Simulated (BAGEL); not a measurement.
# PH (SMILES [PH]): ROHF/cc-pVTZ (density fitting with cc-pvqz-jkfit)

What is the energy change on altering one bond length of PH at ROHF/cc-pVTZ (density fitting with cc-pvqz-jkfit)? 

The calculation is run with BAGEL 1.2.2.

2 further runs of the same task are left out: 2 set aside as unsound or not needed.

**What is known from experiment.**

The values here are for the free PH radical in the gas phase and its deuterated form PD, all taken from reference works. For the X ³Σ⁻ ground state, an equilibrium P–H bond length of 1.422 Å is tabulated [2]. Rotational analysis of the emission bands of ³¹P²H gives r₀ = 1.429 Å in the same state and 1.461 Å in the excited A ³Π state [3], so the bond lengthens by 0.032 Å on excitation. The r₀ values are effective lengths for the lowest vibrational level and include zero-point motion, which makes them longer than the equilibrium length by roughly 0.01 Å.

The rotational constants B₀, from the electronic emission spectrum, are 8.412 cm⁻¹ (X ³Σ⁻) and 8.025 cm⁻¹ (A ³Π) for ³¹P¹H, and 4.363 and 4.175 cm⁻¹ for the same two states of ³¹P²H [3]. Deuteration nearly halves B₀ because it almost doubles the reduced mass, while the drop from X to A in both isotopologues reflects the longer bond of the excited state. These constants also refer to the lowest vibrational level, and so lie slightly below the equilibrium constants.

The harmonic frequency ωₑ of the ground state is tabulated as 2380 cm⁻¹ [2], but this is an old value, and later measurements give about 2365 cm⁻¹. The electron affinity of the neutral radical is 1.03 eV [1].

Sources

[1] a printed reference work, on molecular dipole moments, polarizabilities and electron affinities
[2] a printed reference work, on ab initio calculations of small molecule properties
[3] a printed reference work, on spectroscopic constants of diatomic molecules

This is context; the session makes no direct comparison.

## Step 1: Starting point

PH has 2 atoms, charge 0, and is taken as a triplet. As SMILES, `[PH]`. The shape is that of a PBE0-D4/def2-TZVP optimisation.

Bond lengths: P1–H2 1.428 Å.

## Step 2: A single-point energy at ROHF/cc-pVTZ (density fitting with cc-pvqz-jkfit)

job.json reads:

```json
{ "bagel": [

{
  "title": "molecule",
  "basis": "cc-pvtz.json",
  "df_basis": "cc-pvqz-jkfit",
  "angstrom": "true",
  "geometry": [
    { "atom": "P", "xyz": [    0.000000,    0.000000,   -0.014610 ] },
    { "atom": "H", "xyz": [    0.000000,    0.000000,    1.413680 ] }
  ]
},
{ "title": "rohf", "nopen": 2 },
{ "title": "print", "file": "orbitals.molden", "orbitals": "true" }

]}
```

The basis set cc-pVTZ is read from a file made from the Basis Set Exchange's data (not shown).

Run with:

```sh
$ BAGEL_NUM_THREADS=1 BAGEL job.json > job.out
```

Log:

```text
* using 1 threads per process

  ===============================================================
  ===============================================================

  *** Geometry ***

  { "atom" : "P", "xyz" : [      0.000000,      0.000000,     -0.027609 ] },
  { "atom" : "H", "xyz" : [      0.000000,      0.000000,      2.671468 ] },

  Number of auxiliary basis functions:      199

  Since a DF basis is specified, we compute 2- and 3-index integrals:
    o Being stored without compression. Storage requirement is 0.004 GB

  Number of basis functions:       48
  Number of electrons      :       16

    * METHOD: MOLECULE                             0.02

  *** Open-shell HF ***

  === Nuclear Repulsion ===
     5.5574555308

      * DIIS with orbital gradients will be used.

  === ROHF iteration (cc-pvtz.json) ===
      0       -341.27737204          0.01307125           0.01
      1       -341.28918980          0.00462074           0.01
      2       -341.29032060          0.00165101           0.01
      3       -341.29050818          0.00023826           0.01
      4       -341.29050210          0.00005331           0.01
      5       -341.29050799          0.00000740           0.01
      6       -341.29050974          0.00000106           0.01
      7       -341.29050993          0.00000019           0.01
      8       -341.29050994          0.00000005           0.01
      9       -341.29050994          0.00000001           0.01
    * SCF iteration converged.

    * S^2 (ROHF) is 2.0000

    * Permanent dipole moment:
           (    0.000000,     0.000000,    -0.207749) a.u.

    * METHOD: ROHF                                 0.09

    * METHOD: PRINT                                0.00

  ===============================================================
```

It took 0.28 s on 1 thread of Arm Neoverse V2, shared host.

## Step 3: The distorted shape

hf.json reads:

```json
{ "bagel": [

{
  "title": "molecule",
  "basis": "cc-pvtz.json",
  "df_basis": "cc-pvqz-jkfit",
  "angstrom": true,
  "geometry": [
    { "atom": "P", "xyz": [    0.000000,    0.000000,   -0.228820 ] },
    { "atom": "H", "xyz": [    0.000000,    0.000000,    1.413680 ] }
  ]
},
{
  "title": "rohf",
  "nopen": 2
},
{
  "title": "print",
  "file": "orbitals.molden",
  "orbitals": true
}

]}
```

The basis set cc-pVTZ is read from a file made from the Basis Set Exchange's data (not shown).

Run with:

```sh
$ BAGEL_NUM_THREADS=1 BAGEL hf.json > hf.out
```

Log:

```text
* using 1 threads per process

  ===============================================================
  ===============================================================

  *** Geometry ***

  { "atom" : "P", "xyz" : [      0.000000,      0.000000,     -0.432407 ] },
  { "atom" : "H", "xyz" : [      0.000000,      0.000000,      2.671468 ] },

  Number of auxiliary basis functions:      199

  Since a DF basis is specified, we compute 2- and 3-index integrals:
    o Being stored without compression. Storage requirement is 0.004 GB

  Number of basis functions:       48
  Number of electrons      :       16

    * METHOD: MOLECULE                             0.02

  *** Open-shell HF ***

  === Nuclear Repulsion ===
     4.8326685906

      * DIIS with orbital gradients will be used.

  === ROHF iteration (cc-pvtz.json) ===
      0       -341.26300646          0.01127777           0.01
      1       -341.27425744          0.00428003           0.01
      2       -341.27543819          0.00156111           0.01
      3       -341.27563572          0.00021103           0.01
      4       -341.27563115          0.00006024           0.01
      5       -341.27563562          0.00000836           0.01
      6       -341.27563771          0.00000089           0.01
      7       -341.27563798          0.00000015           0.01
      8       -341.27563798          0.00000004           0.01
      9       -341.27563798          0.00000001           0.01
    * SCF iteration converged.

    * S^2 (ROHF) is 2.0000

    * Permanent dipole moment:
           (    0.000000,    -0.000000,    -0.064032) a.u.

    * METHOD: ROHF                                 0.09

    * METHOD: PRINT                                0.00

  ===============================================================
```

Run time: 0.28 s. Hardware: 1 thread of Arm Neoverse V2, shared host.

## Step 4: Outcome

Level: ROHF/cc-pVTZ (density fitting with cc-pvqz-jkfit).

```
                                                         quantity          value
                                        first shape: total energy  -341.29051 Eh
                                       first shape: dipole moment         0.53 D
                                                first shape: ⟨S²⟩          2.000
                                    distorted shape: total energy  -341.27564 Eh
                                   distorted shape: dipole moment         0.16 D
                                            distorted shape: ⟨S²⟩          2.000
energy change with the P1–H2 bond stretched from 1.428 to 1.643 Å       0.405 eV
```

In words: With the P1–H2 bond stretched from 1.428 to 1.643 Å the energy rises by 0.40 eV (39.0 kJ/mol). The first shape isn't relaxed at this level, so the change isn't measured from a minimum.
